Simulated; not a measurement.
# doublet [P2]+: levels of theory compared

We compute a comparison of 6 runs (UB3LYP/6-31G*, U-wB97X/def2-TZVPPD, UB2PLYP/def2-TZVPPD, UB3LYP/def2-TZVPPD, UBLYP/def2-TZVPPD, UCCSD(T)/def2-TZVPPD) of doublet [P2]+. 

Program for the calculation: unnamed code.

16 further runs of the same task are left out: 16 set aside as unsound or not needed.

**Experimental background.**

Diphosphorus, P₂: measured properties of the free molecule

All the values here are for P₂ in the gas and are taken from reference works.

Spectroscopy gives the geometry and the vibration of the molecule in its electronic ground state, X ¹Σg⁺. Ultraviolet spectroscopy puts the equilibrium P–P distance at 1.8931 Å [8]. Other compiled equilibrium distances are 1.8939 Å [5] and 1.89 Å [7], so the two more closely quoted lengths differ by 0.0008 Å. The harmonic vibrational constant ωₑ is given as 780.89 cm⁻¹ [5] and 780.8 cm⁻¹ [7]. Both are harmonic constants, to be compared with a calculated harmonic frequency; the observed fundamental lies a few cm⁻¹ lower because the bond is anharmonic.

Ionisation of the neutral molecule requires 10.53 eV [9] or 10.56 eV [7], a difference of 0.03 eV.

For dissociation into two phosphorus atoms, the energy D₀ of the ground state is 5.031 eV [5]. A second compilation gives a dissociation energy of 5.03 eV [6], and a third gives a P–P bond energy of 117 kcal/mol [4], or about 5.1 eV. D₀ is counted from the lowest vibrational level, so the well depth from a static calculation has to be reduced by the zero-point energy, about 0.05 eV, before the two are compared.

Thermochemical data give the enthalpy of formation of the gas from white phosphorus. The compiled values are 144.0 ± 2 kJ/mol at 298.15 K [3] and 143.65 ± 2.1 kJ/mol [1], which agree well within their uncertainties. An older value, 33.82 kcal/mol at 298.15 K [2], is lower by roughly 2 kJ/mol. White phosphorus is not the most stable form of the element, and a calculation that takes black phosphorus as its reference should give a larger enthalpy of formation.

Sources

[1] a printed reference work, on standard thermodynamic properties of minerals and elements
[2] a printed reference work, on heats and free energies of formation of compounds
[3] a printed reference work, on standard thermochemical values of elements and compounds
[4] a printed reference work, on lone pairs, electronegativity and diatomic bond energies
[5] a printed reference work, on spectroscopic constants of diatomic molecules
[6] a printed reference work, on electron affinities and diatomic molecule dissociation energies
[7] a printed reference work, on atomic polarizabilities and spectroscopic constants of diatomic molecules
[8] a printed reference work, on gas-phase molecular structures of inorganic molecules
[9] a printed reference work, on ionic radii, ionisation potentials and electron affinities

This is context; the session makes no direct comparison.

### 1 The molecule

[P2]+: 2 atoms, total charge +1, spin state doublet. SMILES of the parent species: `P#P`. The bond length is the one measured for the parent species. That shape belongs to the parent species and isn't relaxed for this state.

Bond lengths: P1–P2 1.893 Å.

### 2 A single-point energy at UB3LYP/6-31G(d) (Cartesian functions) (run 1)

run.yaml reads:

```yaml
crystal:
  periodic: [false, false, false]
  atoms:
    - {symbol: P, position_ang: [0.000000, 0.000000, 0.000000]}
    - {symbol: P, position_ang: [0.000000, 0.000000, 1.893400]}
basis:
  gaussian: {orbitals: "6-31G*"}
total_charge: 1
magnetization: {spin_polarized: true, initial_magnetization: 1}
hamiltonian: {xc: {name: B3LYP}}
accuracy: high
output: {orbitals: {seedname: orbitals}}
```

Launch:

```sh
$ dft run run.yaml --threads 1 --pin off --max-ram 3480MiB --events-out events.jsonl --progress --plain --runs-dir runs
```

The program printed:

```text
Warning: RAYON_NUM_THREADS=1 ignored (pool sized by the plan → 1); use --threads N
Functional definition: B3LYP
  name "B3LYP"
  parameter a0 = 0.2
  parameter ax = 0.72
  parameter ac = 0.81
  exchange = (1 - a0 - ax)*slater_x + ax*b88_x + a0*exact_x
  correlation = (1 - ac)*vwn_rpa_c + ac*lyp_c
610 factors; integrals over basis functions are off by at most 3.8e-9 eV
mean field evaluation 1: about -18564.2170 eV, gradient 1.6e1 eV
mean field evaluation 2: about -18564.9018 eV, gradient 1.3e1 eV
mean field evaluation 4: about -18566.0347 eV, gradient 3.4e-1 eV
mean field evaluation 8: about -18566.1074 eV, gradient 1.4e-2 eV
mean field evaluation 16: about -18566.1074 eV, gradient 1.5e-6 eV
mean field evaluation 32: about -18566.2532 eV, gradient 1.0e0 eV
mean field evaluation 64: about -18566.3628 eV, gradient 1.5e-1 eV
mean field -18566.36315541 eV, -682.3012612285 hartree, gradient 9.0e-8 eV, S^2 0.751866; 6 other end points of the search recorded, 0 dependent functions left out
reference -18566.36318144 eV, -682.3012621849 hartree; 15, 14 occupied and 23, 24 virtual orbitals, 610 factors
Total energy: -18566.36318144 eV, -682.3012621849 hartree
```

It took 7.2 s on 1 thread of Intel Xeon Platinum 8488C (Sapphire Rapids), shared host; peak memory 0.14 GiB.

### 3 The energy at U-wB97X/def2-TZVPPD (run 2)

in.yaml reads:

```yaml
crystal:
  periodic: [false, false, false]
  atoms:
    - symbol: P
      position_ang: [0.000000, 0.000000, 0.000000]
    - symbol: P
      position_ang: [0.000000, 0.000000, 1.893400]
basis:
  gaussian: {orbitals: def2-TZVPPD.json}
total_charge: 1
magnetization: {spin_polarized: true, initial_magnetization: 1}
hamiltonian: {xc: {name: wB97X}}
accuracy: high
output: {orbitals: {seedname: orbitals}}
```

The basis set def2-TZVPPD is read from a file made from the Basis Set Exchange's data (not shown).

Launch:

```sh
$ dft run in.yaml --threads 1 --pin off --max-ram 3480MiB --events-out events.jsonl --progress --plain --runs-dir runs
```

The program printed, cut to the lines that bear on the results:

```text
Warning: RAYON_NUM_THREADS=1 ignored (pool sized by the plan → 1); use --threads N
Functional definition: wB97X
  name "wB97X"
[...]
      + exact_x_lr(omega)
[...]
      + integral(e_c_pw_opposite_spin*poly(b97_u_opposite, 1, cos1, cos2, cos3, cos4))
1257 factors; integrals over basis functions are off by at most 3.3e-9 eV
295 factors; integrals over basis functions are off by at most 1.2e-9 eV
[...]
mean field -18566.53649006 eV, -682.3076311593 hartree, gradient 8.7e-10 eV, S^2 0.753207; 4 other end points of the search recorded, 0 dependent functions left out
reference -18566.53648816 eV, -682.3076310895 hartree; 15, 14 occupied and 81, 82 virtual orbitals, 1257 factors
Total energy: -18566.53648816 eV, -682.3076310895 hartree
```

It took 62 s on 1 thread of Intel Xeon Platinum 8488C (Sapphire Rapids), shared host; peak memory 0.53 GiB.

Runs 3 to 4 aren't shown in full; the table further down has their settings and results.

### 4 The energy at UBLYP/def2-TZVPPD (run 5)

input.yaml reads:

```yaml
crystal:
  periodic: [false, false, false]
  atoms:
    - symbol: P
      position_ang: [0.000000, 0.000000, 0.000000]
    - symbol: P
      position_ang: [0.000000, 0.000000, 1.893400]
basis:
  gaussian:
    orbitals: def2-TZVPPD.json
total_charge: 1
magnetization:
  spin_polarized: true
  initial_magnetization: 1
hamiltonian:
  xc: {name: BLYP}
accuracy: high
output: {orbitals: {seedname: orbitals}}
```

The basis set def2-TZVPPD is read from a file made from the Basis Set Exchange's data (not shown).

Launch:

```sh
$ dft run input.yaml --threads 1 --pin off --max-ram 3480MiB --events-out events.jsonl --progress --plain --runs-dir runs
```

The program printed:

```text
Warning: RAYON_NUM_THREADS=1 ignored (pool sized by the plan → 1); use --threads N
Functional definition: BLYP
  name "BLYP"
  parameter beta = 0.0042
  parameter a = 0.04918
  parameter b = 0.132
  parameter c = 0.2533
  parameter d = 0.349
  exchange = b88_x(beta = beta)
  correlation = lyp_c(a = a, b = b, c = c, d = d)
1257 factors; integrals over basis functions are off by at most 3.3e-9 eV
mean field evaluation 1: about -18563.1658 eV, gradient 2.8e1 eV
mean field evaluation 2: about -18561.1063 eV, gradient 3.6e1 eV
mean field evaluation 4: about -18567.2594 eV, gradient 6.7e0 eV
mean field evaluation 8: about -18567.5307 eV, gradient 6.6e-2 eV
mean field evaluation 16: about -18567.5300 eV, gradient 5.6e-6 eV
mean field evaluation 32: about -18567.3660 eV, gradient 4.2e-2 eV
mean field evaluation 64: about -18567.5056 eV, gradient 2.5e-1 eV
mean field -18567.52995276 eV, -682.3441402400 hartree, gradient 2.2e-8 eV, S^2 0.752564; 6 other end points of the search recorded, 0 dependent functions left out
reference -18567.52998940 eV, -682.3441415865 hartree; 15, 14 occupied and 81, 82 virtual orbitals, 1257 factors
Total energy: -18567.52998940 eV, -682.3441415865 hartree
```

Run time: 13 s. Hardware: 1 thread of Intel Xeon Platinum 8488C (Sapphire Rapids), shared host; peak memory 0.23 GiB.

### 5 A single-point energy at UCCSD(T)/def2-TZVPPD (run 6)

input.yaml: that of step 4 with these lines changed.

```diff
@@ -14,5 +14,7 @@
   initial_magnetization: 1
-hamiltonian:
-  xc: {name: BLYP}
+correlation:
+  method: ccsd_t
+  frozen_orbitals: {P: 5}
 accuracy: high
-output: {orbitals: {seedname: orbitals}}
+scf:
+  omitted_lower_state_checks: [cluster_reference, increment]
```

The basis set def2-TZVPPD is read from a file made from the Basis Set Exchange's data (not shown).

Launch:

```sh
$ dft run input.yaml --threads 1 --pin off --max-ram 3480MiB --events-out events.jsonl --progress --plain --runs-dir runs
```

The program printed:

```text
Warning: RAYON_NUM_THREADS=1 ignored (pool sized by the plan → 1); use --threads N
[... 18 lines left out ...]
10 core orbitals not correlated: weight in the atoms' cores, before any rotation towards them, 1.000 or more for the frozen orbitals, at most 0.000 for the correlated occupied ones
[... 29 lines left out ...]
Total energy: -18542.16716463 eV, -681.4120749680 hartree
Checks for a lower state left out: cluster_reference, increment
```

Wall time 20 s (1 thread of Intel Xeon Platinum 8488C (Sapphire Rapids), shared host); peak memory 0.69 GiB.

### 6 All runs side by side

```
run                                level  Cartesian functions  frozen core orbitals  energy (Eh)  HOMO energy (eV)  LUMO energy (eV)   ⟨S²⟩  wall time
  1  UB3LYP/6-31G* (Cartesian functions)                  yes                     –  -682.301262            -15.06            -13.25  0.752      7.2 s
  2                  U-wB97X/def2-TZVPPD                   no                     –  -682.307631            -17.44            -10.58  0.753       62 s
  3                  UB2PLYP/def2-TZVPPD                   no                    10  -682.085933            -15.92            -11.18  0.755       18 s
  4                   UB3LYP/def2-TZVPPD                   no                     –  -682.363370            -14.97            -13.07  0.753       19 s
  5                    UBLYP/def2-TZVPPD                   no                     –  -682.344142            -13.99            -13.78  0.753       13 s
  6                 UCCSD(T)/def2-TZVPPD                   no                    10  -681.412075                 –                 –  0.965       20 s
```

### 7 What came out

| quantity | value |
| --- | --- |
| run 6: total energy | -681.41207 Eh |
| run 6: correlation energy (10 core orbitals frozen) | -267.7 mEh |
| run 6: (T) correction | -15.71 mEh |
| run 6: ⟨S²⟩ of the reference determinant | 0.965 |
| run 6: T1 diagnostic | 0.060 |

**Reading.** Totals of different functionals can't be ranked against each other. Spin contamination of the reference: run 6 ⟨S²⟩ = 0.96. All runs together took 2.3 min, the longest 62 s.
